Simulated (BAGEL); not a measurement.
# RI-MP2/cc-pVTZ (density fitting with svp-jkfit, cc-pvtz-ri for correlation) run of SiF2 (SMILES F[Si]F)

Aim: the energy change on altering one bond length of SiF2 at RI-MP2/cc-pVTZ (density fitting with svp-jkfit, cc-pvtz-ri for correlation), from 2 runs. 

Program for the calculation: BAGEL 1.2.2.

5 further runs of the same task are left out: 1 that didn't finish, 4 set aside as unsound or not needed.

**Experimental background.**

The species is the free difluorosilylene molecule, with a singlet ground state, X ¹A₁. All values are taken from reference works.

Geometry offers the most direct comparison. Microwave spectroscopy gives an equilibrium Si–F distance of 1.590 Å and an equilibrium F–Si–F angle of 100.8° [5], which correspond to the minimum of a calculated potential surface. The effective r₀ angle is 101.0° [4]. The rotational constants A₀ = 1.021, B₀ = 0.294 and C₀ = 0.228 cm⁻¹ [4] belong to the ground vibrational level, so constants computed from a static geometry differ from them by vibrational averaging.

For the gas, the symmetric stretch is given as 853 cm⁻¹ and the bend as 344 cm⁻¹ [3]. A second compilation puts the bend at 345 cm⁻¹, listed with matrix data but possibly from gas-phase work, and the symmetric and antisymmetric stretches of the matrix-isolated molecule at 851.5 and 864.6 cm⁻¹ [2]. These are observed fundamentals. Harmonic frequencies should lie above them, by roughly 10 cm⁻¹ for the stretches and less for the bend. The matrix values also contain a shift due to the host, which a calculation on the free molecule leaves out.

The electric dipole moment of the singlet is 1.23 ± 0.02 D [1].

Two excited states have r₀ structures from electronic spectroscopy. The triplet ³B₁ has a bond length of 1.586 Å and an angle of 113.1°, and the singlet ¹B₁ has 1.601 Å and 115.9° [3]. The origin T₀₀ of the triplet lies 26319.478 cm⁻¹ above the ground state [3]. It connects the lowest vibrational levels of the two states, so its counterpart is the adiabatic energy difference corrected for the change in zero-point energy, not the vertical excitation energy. The singlet A ¹B₁ is excited from the ground state at 225 nm in laser-induced fluorescence on fluorine-containing plasmas [6]. That wavelength marks a vibronic transition and is likewise no measure of the vertical energy.

The enthalpy of formation is much less settled. The values for the gas are −638 ± 6 kJ/mol at 298 K [9], −619 ± 17 kJ/mol from tensimetric work [7], −587.85 kJ/mol [8] and −582 kJ/mol from transpiration measurements [7]. The first two agree within their uncertainties. The last two are older values and carry less weight. With 56 kJ/mol between the extremes, the set can expose a gross error in a computed enthalpy but cannot rank good methods.

The first ionisation energy of 11.29 ± 0.1 eV, from retarding-potential-difference electron impact [10], is an old threshold. Later values are lower, near 10.8 eV, and it is a poor target for calculation.

Sources

[1] a printed reference work, on gas-phase electric dipole moments of inorganic molecules
[2] a printed reference work, on vibrational frequencies of triatomic metal halides
[3] a printed reference work, on spectroscopy of triatomic heavy carbene analogs
[4] a printed reference work, on rotational constants and geometry of small molecules
[5] a printed reference work, on gas-phase molecular structures of inorganic molecules
[6] a printed reference work, on laser-induced fluorescence detection of plasma species
[7] a printed reference work, on structures and heats of formation of silylenes
[8] a printed reference work, on thermochemical and exergy tables of inorganic chemicals
[9] a printed reference work, on enthalpies of formation of free radicals
[10] a printed reference work, on ionization and appearance potentials of silicon compounds

This is context; the session makes no direct comparison.

## (1) The system as given

SiF2 has 3 atoms, charge 0, and is taken as a singlet. As SMILES, `F[Si]F`. The coordinates come from a PBE0-D4/def2-TZVP relaxation.

Bond lengths: F1–Si2 1.602 Å, Si2–F3 1.602 Å. Angles: F1–Si2–F3 100.6°.

## (2) A single-point energy at RI-MP2/cc-pVTZ (density fitting with svp-jkfit, cc-pvtz-ri for correlation)

input.json reads:

```json
{ "bagel" : [

{
  "title" : "molecule",
  "basis" : "cc-pvtz.json",
  "df_basis" : "svp-jkfit",
  "angstrom" : false,
  "geometry" : [
    { "atom" : "F", "xyz" : [  0.31426145,  2.35611053,  0.43350317 ] },
    { "atom" : "Si", "xyz" : [ -1.12419807, -0.08768329, -0.62379859 ] },
    { "atom" : "F", "xyz" : [  0.80993662, -2.26842724,  0.19029542 ] }
  ]
},
{ "title" : "hf" },
{ "title" : "mp2", "aux_basis" : "cc-pvtz-ri" }

]}
```

The basis set cc-pVTZ is read from a file made from the Basis Set Exchange's data (not shown).

On the command line:

```console
$ BAGEL_NUM_THREADS=1 BAGEL input.json > input.out
```

The program printed:

```text
* using 1 threads per process

  ===============================================================
  ===============================================================

  *** Geometry ***

  { "atom" : "F", "xyz" : [      0.314261,      2.356111,      0.433503 ] },
  { "atom" : "Si", "xyz" : [     -1.124198,     -0.087683,     -0.623799 ] },
  { "atom" : "F", "xyz" : [      0.809937,     -2.268427,      0.190295 ] },

  Number of auxiliary basis functions:      282

  Since a DF basis is specified, we compute 2- and 3-index integrals:
    o Being stored without compression. Storage requirement is 0.020 GB

  Number of basis functions:       94
  Number of electrons      :       32

    * METHOD: MOLECULE                             0.08

  *** RHF ***

  === Nuclear Repulsion ===
   100.6584137578

      * DIIS with orbital gradients will be used.

  === RHF iteration (cc-pvtz.json) ===
      0       -487.67461226          0.02470377           0.03
      1       -487.83823047          0.01941711           0.03
      2       -487.99667875          0.00118539           0.03
      3       -487.99805468          0.00026455           0.03
      4       -487.99812211          0.00008084           0.03
      5       -487.99812928          0.00001899           0.03
      6       -487.99812957          0.00000268           0.03
      7       -487.99812958          0.00000076           0.03
      8       -487.99812958          0.00000015           0.03
      9       -487.99812958          0.00000003           0.03
     10       -487.99812958          0.00000001           0.03
     11       -487.99812958          0.00000001           0.03
    * SCF iteration converged.

    * Permanent dipole moment:
           (    0.400008,     0.031186,     0.221956) a.u.

    * METHOD: HF                                   0.41

  *** RHF ***

  === Nuclear Repulsion ===
   100.6584137578

      * DIIS with orbital gradients will be used.

  === RHF iteration (cc-pvtz.json) ===
      0       -487.99812958          0.00000000           0.03
    * SCF iteration converged.

    * Permanent dipole moment:
           (    0.400008,     0.031185,     0.221956) a.u.

  === DF-MP2 calculation ===

    * freezing 7 orbitals
  Number of auxiliary basis functions:      284

  Since a DF basis is specified, we compute 2- and 3-index integrals:
    o Being stored without compression. Storage requirement is 0.020 GB

  Number of basis functions:       94
  Number of electrons      :       32

    * 3-index integral transformation done
    * assembly done

      MP2 correlation energy:   -0.6005775710      0.09

      MP2 total energy:       -488.5987071467

    * METHOD: MP2                                  0.15

  ===============================================================
```

Run time: 1.3 s. Hardware: 1 thread of AMD EPYC 9R14 (Zen 4), shared host; peak memory 0.14 GiB.

## (3) The distorted shape at the same level

mp2.json reads:

```json
{ "bagel": [

{
  "title": "molecule",
  "basis": "cc-pvtz.json",
  "df_basis": "svp-jkfit",
  "angstrom": "false",
  "geometry": [
    { "atom": "F", "xyz": [  1.75270397,  4.79987601,  1.49079360 ] },
    { "atom": "Si", "xyz": [ -1.12419807, -0.08768329, -0.62379859 ] },
    { "atom": "F", "xyz": [  0.80993662, -2.26842724,  0.19029542 ] }
  ]
},
{
  "title": "hf"
},
{
  "title": "mp2",
  "aux_basis": "cc-pvtz-ri"
}

]}
```

The basis set cc-pVTZ is read from a file made from the Basis Set Exchange's data (not shown).

On the command line:

```console
$ BAGEL_NUM_THREADS=1 BAGEL mp2.json > mp2.out
```

The program printed:

```text
* using 1 threads per process

  ===============================================================
  ===============================================================

  *** Geometry ***

  { "atom" : "F", "xyz" : [      1.752704,      4.799876,      1.490794 ] },
  { "atom" : "Si", "xyz" : [     -1.124198,     -0.087683,     -0.623799 ] },
  { "atom" : "F", "xyz" : [      0.809937,     -2.268427,      0.190295 ] },

  Number of auxiliary basis functions:      282

  Since a DF basis is specified, we compute 2- and 3-index integrals:
    o Being stored without compression. Storage requirement is 0.020 GB

  Number of basis functions:       94
  Number of electrons      :       32

    * METHOD: MOLECULE                             0.07

  *** RHF ***

  === Nuclear Repulsion ===
    73.6247646069

      * DIIS with orbital gradients will be used.

  === RHF iteration (cc-pvtz.json) ===
      0       -487.34337722          0.02477854           0.03
      1       -483.34136467          0.07987341           0.03
      2       -487.71555475          0.01090107           0.03
      3       -487.77428559          0.00237452           0.03
      4       -487.77879836          0.00095991           0.03
      5       -487.77987317          0.00034110           0.02
      6       -487.78011776          0.00013872           0.03
      7       -487.78017492          0.00004464           0.02
      8       -487.78018150          0.00001078           0.03
      9       -487.78018166          0.00000578           0.03
     10       -487.78018170          0.00000192           0.03
     11       -487.78018171          0.00000081           0.03
     12       -487.78018171          0.00000047           0.03
     13       -487.78018171          0.00000022           0.03
     14       -487.78018171          0.00000009           0.03
     15       -487.78018171          0.00000004           0.03
     16       -487.78018171          0.00000002           0.03
     17       -487.78018171          0.00000001           0.03
     18       -487.78018171          0.00000000           0.03
    * SCF iteration converged.

    * Permanent dipole moment:
           (    2.446077,     3.422740,     1.716475) a.u.

    * METHOD: HF                                   0.57

  *** RHF ***

  === Nuclear Repulsion ===
    73.6247646069

      * DIIS with orbital gradients will be used.

  === RHF iteration (cc-pvtz.json) ===
      0       -487.78018171          0.00000000           0.02
    * SCF iteration converged.

    * Permanent dipole moment:
           (    2.446077,     3.422740,     1.716475) a.u.

  === DF-MP2 calculation ===

    * freezing 7 orbitals
  Number of auxiliary basis functions:      284

  Since a DF basis is specified, we compute 2- and 3-index integrals:
    o Being stored without compression. Storage requirement is 0.020 GB

  Number of basis functions:       94
  Number of electrons      :       32

    * 3-index integral transformation done
    * assembly done

      MP2 correlation energy:   -0.6108816702      0.09

      MP2 total energy:       -488.3910633813

    * METHOD: MP2                                  0.15

  ===============================================================
```

It took 1.4 s on 1 thread of AMD EPYC 9R14 (Zen 4), shared host; peak memory 0.14 GiB.

## (4) Summary of results

At RI-MP2/cc-pVTZ (density fitting with svp-jkfit, cc-pvtz-ri for correlation):

```
                                                          quantity          value
                                         first shape: total energy  -488.59871 Eh
                                   first shape: correlation energy     -600.6 mEh
                                     distorted shape: total energy  -488.39106 Eh
                               distorted shape: correlation energy     -610.9 mEh
energy change with the F1–Si2 bond stretched from 1.602 to 3.203 Å       5.650 eV
```

What this shows: One bond (distorted shape) is far stretched, which a spin-restricted single reference describes badly; perturbation theory on it can break down and give far too much correlation. With the F1–Si2 bond stretched from 1.602 to 3.203 Å the energy rises by 5.65 eV (130 kcal/mol). The first shape isn't relaxed at this level, so the change isn't measured from a minimum. A restricted reference can't describe the breaking bond well at this length.
